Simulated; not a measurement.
# UHF/cc-pVDZ run of PH (SMILES [PH])

Aim: the energy change on altering one bond length of PH at UHF/cc-pVDZ, from 2 runs. 

The calculation is run with an electronic-structure code.

57 further runs of the same task are left out: 57 set aside as unsound or not needed.

**What is known from experiment.**

The values here are for the free PH radical in the gas phase and its deuterated form PD, all taken from reference works. For the X ³Σ⁻ ground state, an equilibrium P–H bond length of 1.422 Å is tabulated [2]. Rotational analysis of the emission bands of ³¹P²H gives r₀ = 1.429 Å in the same state and 1.461 Å in the excited A ³Π state [3], so the bond lengthens by 0.032 Å on excitation. The r₀ values are effective lengths for the lowest vibrational level and include zero-point motion, which makes them longer than the equilibrium length by roughly 0.01 Å.

The rotational constants B₀, from the electronic emission spectrum, are 8.412 cm⁻¹ (X ³Σ⁻) and 8.025 cm⁻¹ (A ³Π) for ³¹P¹H, and 4.363 and 4.175 cm⁻¹ for the same two states of ³¹P²H [3]. Deuteration nearly halves B₀ because it almost doubles the reduced mass, while the drop from X to A in both isotopologues reflects the longer bond of the excited state. These constants also refer to the lowest vibrational level, and so lie slightly below the equilibrium constants.

The harmonic frequency ωₑ of the ground state is tabulated as 2380 cm⁻¹ [2], but this is an old value, and later measurements give about 2365 cm⁻¹. The electron affinity of the neutral radical is 1.03 eV [1].

Sources

[1] a printed reference work, on molecular dipole moments, polarizabilities and electron affinities
[2] a printed reference work, on ab initio calculations of small molecule properties
[3] a printed reference work, on spectroscopic constants of diatomic molecules

This is context; the session makes no direct comparison.

## (1) Starting point

PH: 2 atoms, total charge 0, spin state triplet. SMILES: `[PH]`. The shape is that of a GFN2-xTB optimisation.

Bond lengths: P1–H2 1.399 Å.

## (2) The energy at UHF/cc-pVDZ

Contents of molecule.yaml:

```yaml
crystal:
  periodic: [false, false, false]
  atoms:
    - {symbol: P, position_ang: [0.000000, 0.000000, 0.000000]}
    - {symbol: H, position_ang: [0.000000, 0.000000, 1.399070]}
basis:
  gaussian:
    orbitals: cc-pVDZ
magnetization:
  spin_polarized: true
  initial_magnetization: 2
hamiltonian:
  xc: hf
accuracy: high
```

Started as:

```bash
dft run molecule.yaml --threads 1 --pin off --max-ram 2610MiB --events-out events.jsonl --progress --plain --runs-dir runs
```

Standard output:

```text
Warning: RAYON_NUM_THREADS=1 ignored (pool sized by the plan → 1); use --threads N
Functional definition: HF
  name "HF"
  exchange = exact_x
  correlation = 0
414 factors; integrals over basis functions are off by at most 2.8e-9 eV
mean field evaluation 1: about -9286.5068 eV, gradient 5.4e0 eV
mean field evaluation 2: about -9286.5101 eV, gradient 5.4e0 eV
mean field evaluation 4: about -9286.8561 eV, gradient 5.3e-1 eV
mean field evaluation 8: about -9286.8612 eV, gradient 1.0e-3 eV
mean field -9286.86119113 eV, -341.2858539134 hartree, gradient 4.9e-8 eV, S^2 2.021512; 0 other end points of the search recorded, 0 dependent functions left out
reference -9286.86119113 eV, -341.2858539134 hartree; 9, 7 occupied and 14, 16 virtual orbitals, 414 factors
Total energy: -9286.86119113 eV, -341.2858539134 hartree
```

Run time: 0.61 s. Hardware: 1 thread of Arm Neoverse V1, shared host.

## (3) The distorted shape

Contents of in.yaml:

```yaml
crystal:
  periodic: [false, false, false]
  atoms:
    - {symbol: P, position_ang: [0.000000, 0.000000, -0.349730]}
    - {symbol: H, position_ang: [0.000000, 0.000000, 1.399070]}
basis:
  gaussian: {orbitals: cc-pVDZ}
magnetization: {spin_polarized: true, initial_magnetization: 2}
hamiltonian: {xc: hf}
accuracy: high
```

Started as:

```bash
dft run in.yaml --threads 1 --pin off --max-ram 2610MiB --events-out events.jsonl --progress --plain --runs-dir runs
```

Standard output:

```text
Warning: RAYON_NUM_THREADS=1 ignored (pool sized by the plan → 1); use --threads N
[... 4 set-up lines as earlier in the session ...]
410 factors; integrals over basis functions are off by at most 2.8e-9 eV
mean field evaluation 1: about -9285.8309 eV, gradient 4.9e0 eV
mean field evaluation 2: about -9285.8327 eV, gradient 5.0e0 eV
mean field evaluation 4: about -9286.1402 eV, gradient 5.6e-1 eV
mean field evaluation 8: about -9286.1496 eV, gradient 1.3e-2 eV
mean field -9286.14962434 eV, -341.2597043163 hartree, gradient 3.0e-8 eV, S^2 2.034804; 0 other end points of the search recorded, 0 dependent functions left out
reference -9286.14962434 eV, -341.2597043163 hartree; 9, 7 occupied and 14, 16 virtual orbitals, 410 factors
Total energy: -9286.14962434 eV, -341.2597043163 hartree
```

It took 0.2 s on 1 thread of Arm Neoverse V1, shared host.

## (4) Outcome

Level: UHF/cc-pVDZ.

| quantity | value |
| --- | --- |
| first shape: total energy | -341.28585 Eh |
| first shape: ⟨S²⟩ | 2.022 |
| distorted shape: total energy | -341.25970 Eh |
| distorted shape: ⟨S²⟩ | 2.035 |
| energy change with the P1–H2 bond stretched from 1.399 to 1.749 Å | 0.712 eV |

**Reading.** With the P1–H2 bond stretched from 1.399 to 1.749 Å the energy rises by 0.71 eV (68.7 kJ/mol). The first shape isn't relaxed at this level, so the change isn't measured from a minimum.
